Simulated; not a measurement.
# VN: the cost of one run

Method: DFT PBEsol, scalar-relativistic, plane waves, PAW.

3 further runs of the same task are left out: 3 set aside as unsound or not needed.

### 1 The system as given

The structure is hexagonal, space group P-6m2 (No. 187). The conventional cell has a = 2.710 Å, b = 2.710 Å, c = 2.621 Å, α = 90.00°, β = 90.00°, γ = 120.00°. V (site symmetry -6m2) has 6 N at 2.04 Å as nearest neighbours. Around N (site symmetry -6m2) lie 6 V at 2.04 Å.

Coordinates:

```cif
data_structure
_symmetry_space_group_name_H-M 'P 1'
_symmetry_Int_Tables_number 1
_cell_length_a 2.7103
_cell_length_b 2.7103
_cell_length_c 2.6214
_cell_angle_alpha 90.000
_cell_angle_beta 90.000
_cell_angle_gamma 120.000
_cell_volume 16.68
loop_
_atom_site_label
_atom_site_type_symbol
_atom_site_fract_x
_atom_site_fract_y
_atom_site_fract_z
_atom_site_occupancy
V1 V 0.66667 0.33333 0.00000 1
N1 N 0.33333 0.66667 0.50000 1
```

It goes back to an entry of the Materials Project, which need not be the stable form.

It is the result of an earlier relaxation at this level (volume 8.34 Å³/atom; gap on the mesh: none (metal)).

### 2 Bulk reference on the slab's mesh

input.yaml reads:

```yaml
crystal:
  lattice:
    - [2.7103489754, 0.0, 0.0]
    - [-1.3551744877, 3.5186698401, 0.0]
    - [0.0, -1.9528810828, 1.748656411]
  atoms:
    - { symbol: V, position: [0.3333333333, 0.6666666667, 0.6666666667] }
    - { symbol: "N", position: [0.6666666667, 0.3333333333, 0.8333333333] }
basis:
  ecutwfc: 420
kpoints:
  mp_grid: { grid: [14, 10, 19] }
hamiltonian:
  xc: pbesol
scf:
  occupations: { method: gaussian, width: 0.1 }
output:
  forces: true
  stress: true
  eigenvalues: true
  write_density: true
  write_potential: true
  elf: true
  volumetric_format: npy
```

Run with:

```
> dft run input.yaml --threads 1 --pin off --max-ram 2560MiB --backend cpu --events-out ev --progress --plain --runs-dir out
```

**Question.** How long does this run take on 1 thread of Intel Xeon Platinum 8488C (Sapphire Rapids), shared host, and how much memory does it need?

About 27 s, with a peak of 0.7 GiB.
